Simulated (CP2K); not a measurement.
**GeF2 (SMILES [F][Ge][F]) at PM3**

Aim: the energy difference between two shapes of GeF2 at PM3, from 2 runs. 

Program for the calculation: CP2K 2026.2.

**Experimental background.**

Gas-phase and matrix data for the germanium difluoride molecule, GeF₂

All values here are compiled in reference works and describe the single GeF₂ molecule, not the solid difluoride. The structure is the best established part. Microwave spectroscopy of the gas gives an equilibrium Ge–F bond length of 1.7321 Å [3] and an equilibrium F–Ge–F angle of 97.17° [3] or 97.15° [4]. Being equilibrium parameters, they can be set directly beside a computed energy minimum. The electric dipole moment of the gas-phase molecule is 2.61 D [2].

The electronic origin T₀₀ of the lowest-lying ³B₁ state, measured from the ¹A₁ ground state by electronic spectroscopy of the gas, is 30582.7 cm⁻¹ [5]. It connects the vibrational ground levels of the two states and is neither a vertical excitation energy nor a difference between potential minima.

For the molecule held in a matrix, two sets of stretching wavenumbers are compiled. One places the symmetric stretch ν₁ at 692 cm⁻¹ and the antisymmetric stretch ν₃ at 663 cm⁻¹ [6]; the other has 685 and 655 cm⁻¹ [7]. The sets differ by 7 to 8 cm⁻¹, but in both the symmetric stretch is the higher of the two. The bend ν₂ is given as 263 cm⁻¹ [7], a value that may come from gas-phase work rather than from a matrix. Anharmonicity lowers the observed stretching fundamentals by roughly 1% relative to computed harmonic wavenumbers.

The enthalpy of formation of the gas from the elements at 298 K is −574 ± 20 kJ/mol [1]. An uncertainty of that size, about 0.2 eV per molecule, allows only a coarse check on computed energies.

Sources

[1] a printed reference work, on enthalpies of formation of free radicals
[2] a printed reference work, on electric dipole moments of small molecules
[3] a printed reference work, on gas-phase molecular structures, bond lengths and angles
[4] a printed reference work, on gas-phase structures of small inorganic molecules
[5] a printed reference work, on spectroscopy of triatomic heavy carbene analogs
[6] a printed reference work, on vibrational frequencies of triatomic metal halide molecules
[7] a printed reference work, on vibrational frequencies of triatomic metal halides

This is context; the session makes no direct comparison.

### 1 The structure to begin with

GeF2 has 3 atoms, charge 0, and is taken as a singlet. SMILES: `[F][Ge][F]`. Geometry: relaxed at PBE0-D4/def2-TZVP.

Bond lengths: F1–Ge2 1.745 Å, Ge2–F3 1.745 Å. Angles: F1–Ge2–F3 97.2°.

### 2 The energy at PM3

File molecule.inp:

```
&FORCE_EVAL
 METHOD QUICKSTEP
 &DFT
  ! Quickstep
  &QS
   METHOD PM3
   EPS_DEFAULT 1.0E-10
   &SE
    &COULOMB
     CUTOFF [angstrom] 50
     RC_RANGE [angstrom] 0
    &END COULOMB
    &EXCHANGE
     CUTOFF [angstrom] 50
     RC_RANGE [angstrom] 0
    &END EXCHANGE
   &END SE
  &END QS
  &POISSON
   PERIODIC NONE
   POISSON_SOLVER ANALYTIC
  &END POISSON
  &SCF
   SCF_GUESS ATOMIC
   EPS_SCF 1.0E-06
   MAX_SCF 50
   &OT
    MINIMIZER DIIS
    PRECONDITIONER FULL_ALL
   &END OT
   &OUTER_SCF
    EPS_SCF 1.0E-06
    MAX_SCF 8
   &END OUTER_SCF
  &END SCF
  ! extra output
  &PRINT
   &MOMENTS
    PERIODIC F
    REFERENCE COM
    MAX_MOMENT 1
   &END MOMENTS
   &MO_CUBES
    NLUMO 1
    NHOMO -1
    WRITE_CUBE F
   &END MO_CUBES
   &HIRSHFELD OFF
   &END HIRSHFELD
  &END PRINT
 &END DFT
 ! atoms, cell and kinds
 &SUBSYS
  ! box in angstrom
  &CELL
   ABC 13.3 14.4 12.8
   PERIODIC NONE
  &END CELL
  &COORD
   F     -0.675900    -1.101800    -0.497500
   Ge     0.637500    -0.295200     0.320200
   F      0.027600     1.332100     0.164100
  &END COORD
  &TOPOLOGY
   &CENTER_COORDINATES
   &END CENTER_COORDINATES
  &END TOPOLOGY
 &END SUBSYS
&END FORCE_EVAL

&GLOBAL
 PROJECT_NAME molecule
 RUN_TYPE ENERGY
 PRINT_LEVEL MEDIUM
&END GLOBAL
```

Command:

```
$ OMP_NUM_THREADS=1 cp2k.psmp -i molecule.inp -o molecule.out
```

The log of the run:

```text
CP2K| version string:                                       CP2K version 2026.2
[...]
 GLOBAL| Method name                                                        CP2K
[...]
 GLOBAL| Run type                                                         ENERGY
[...]
                             - Atoms:                                          3
[...]
                             - Spherical basis functions:                     12
[...]
 Number of electrons:                                                         18
[...]
     1 OT DIIS     0.15E+00    0.0     0.31091405       -34.3595223901 -3.44E+01
[...]
    29 OT DIIS     0.15E+00    0.0     0.00000067       -35.6506472380 -1.25E-11
  *** SCF run converged in    29 steps ***
  Core-core repulsion energy [eV]:                            550.33767818179854
  Core Hamiltonian energy [eV]:                             -1712.93287459620046
  Two-electron integral energy [eV]:                          384.98349937405851
  Electronic energy [eV]:                                   -1520.44112490917132
  Total energy [eV]:                                         -970.10344672737290
  Atomic reference energy [eV]:                               964.56932135029001
  Heat of formation [kcal/mol]:                              -127.61997307725015
[...]
 SE_DIPOLE| Moment [Debye]         -1.78954075       0.76385324      -0.90603922
 SE_DIPOLE| Derivative [a.u.]       0.00000000       0.00000000       0.00000000
 *** WARNING in qs_scf_post_se.F:140 :: Printing of MO cube files not ***
 *** implemented for Semi-Empirical method.                           ***
 ENERGY| Total FORCE_EVAL ( QS ) energy [hartree]            -35.650647237980756
[...]
```

Wall time 1.8 s (1 thread of Intel Xeon Platinum 8259CL at 2.50GHz (Skylake/Cascade Lake), shared host); peak memory 0.19 GiB.

### 3 The distorted shape at the same level

File qs.inp:

```
&GLOBAL
    PROJECT qs
    RUN_TYPE ENERGY
    PRINT_LEVEL MEDIUM
&END GLOBAL

&FORCE_EVAL
    METHOD QS
    &DFT
        &QS
            METHOD PM3
            EPS_DEFAULT 1.0E-10
            &SE
                &COULOMB
                    CUTOFF [angstrom] 50
                    RC_RANGE [angstrom] 0
                &END COULOMB
                &EXCHANGE
                    CUTOFF [angstrom] 50
                    RC_RANGE [angstrom] 0
                &END EXCHANGE
            &END SE
        &END QS
        &POISSON
            PERIODIC NONE
            POISSON_SOLVER ANALYTIC
        &END POISSON
        &SCF
            SCF_GUESS ATOMIC
            EPS_SCF 1.0E-06
            MAX_SCF 50
            &OT
                MINIMIZER DIIS
                PRECONDITIONER FULL_ALL
            &END OT
            &OUTER_SCF
                EPS_SCF 1.0E-06
                MAX_SCF 8
            &END OUTER_SCF
        &END SCF
        &PRINT
            &MOMENTS
                PERIODIC F
                REFERENCE COM
                MAX_MOMENT 1
            &END MOMENTS
            &MO_CUBES
                NLUMO 1
                NHOMO -1
                WRITE_CUBE F
            &END MO_CUBES
            &HIRSHFELD OFF
            &END HIRSHFELD
        &END PRINT
    &END DFT
    &SUBSYS
        &CELL
            ABC 13.3 14.4 12.8
            PERIODIC NONE
        &END CELL
        &COORD
            F     -0.673325    -1.107525    -0.477107
            Ge     0.653081    -0.246172     0.298853
            F      0.019935     1.325679     0.205595
        &END COORD
        &TOPOLOGY
            &CENTER_COORDINATES
            &END CENTER_COORDINATES
        &END TOPOLOGY
    &END SUBSYS
&END FORCE_EVAL
```

Command:

```
$ OMP_NUM_THREADS=1 cp2k.psmp -i qs.inp > qs.out 2>&1
```

The log of the run:

```text
CP2K| version string:                                       CP2K version 2026.2
[...]
 GLOBAL| Method name                                                        CP2K
[...]
 GLOBAL| Run type                                                         ENERGY
[...]
                             - Atoms:                                          3
[...]
                             - Spherical basis functions:                     12
[...]
 Number of electrons:                                                         18
[...]
     1 OT DIIS     0.15E+00    0.0     0.31591523       -34.3476643953 -3.43E+01
[...]
    28 OT DIIS     0.15E+00    0.0     0.00000051       -35.6486940531 -2.44E-11
  *** SCF run converged in    28 steps ***
  Core-core repulsion energy [eV]:                            551.74721402054786
  Core Hamiltonian energy [eV]:                             -1712.72141268015753
  Two-electron integral energy [eV]:                          381.84780158901395
  Electronic energy [eV]:                                   -1521.79751188565069
  Total energy [eV]:                                         -970.05029786510272
  Atomic reference energy [eV]:                               964.56932135029001
  Heat of formation [kcal/mol]:                              -126.39433109955252
[...]
 SE_DIPOLE| Moment [Debye]         -1.76579935       0.37681656      -0.82008943
 SE_DIPOLE| Derivative [a.u.]       0.00000000       0.00000000       0.00000000
 *** WARNING in qs_scf_post_se.F:140 :: Printing of MO cube files not ***
 *** implemented for Semi-Empirical method.                           ***
 ENERGY| Total FORCE_EVAL ( QS ) energy [hartree]            -35.648694053146414
[...]
```

Wall time 2.1 s (1 thread of Intel Xeon Platinum 8259CL at 2.50GHz (Skylake/Cascade Lake), shared host); peak memory 0.19 GiB.

### 4 Summary of results

At PM3:

| quantity | value |
| --- | --- |
| first shape: total energy | -35.65065 Eh |
| first shape: dipole moment | 2.15 D |
| first shape: heat of formation | -127.6 kcal/mol |
| distorted shape: total energy | -35.64869 Eh |
| distorted shape: dipole moment | 1.98 D |
| distorted shape: heat of formation | -126.4 kcal/mol |
| energy change with the atoms displaced | 0.053 eV |

**Reading.** With the atoms displaced the energy rises by 0.05 eV (1.2 kcal/mol). The first shape isn't relaxed at this level, so the change isn't measured from a minimum.
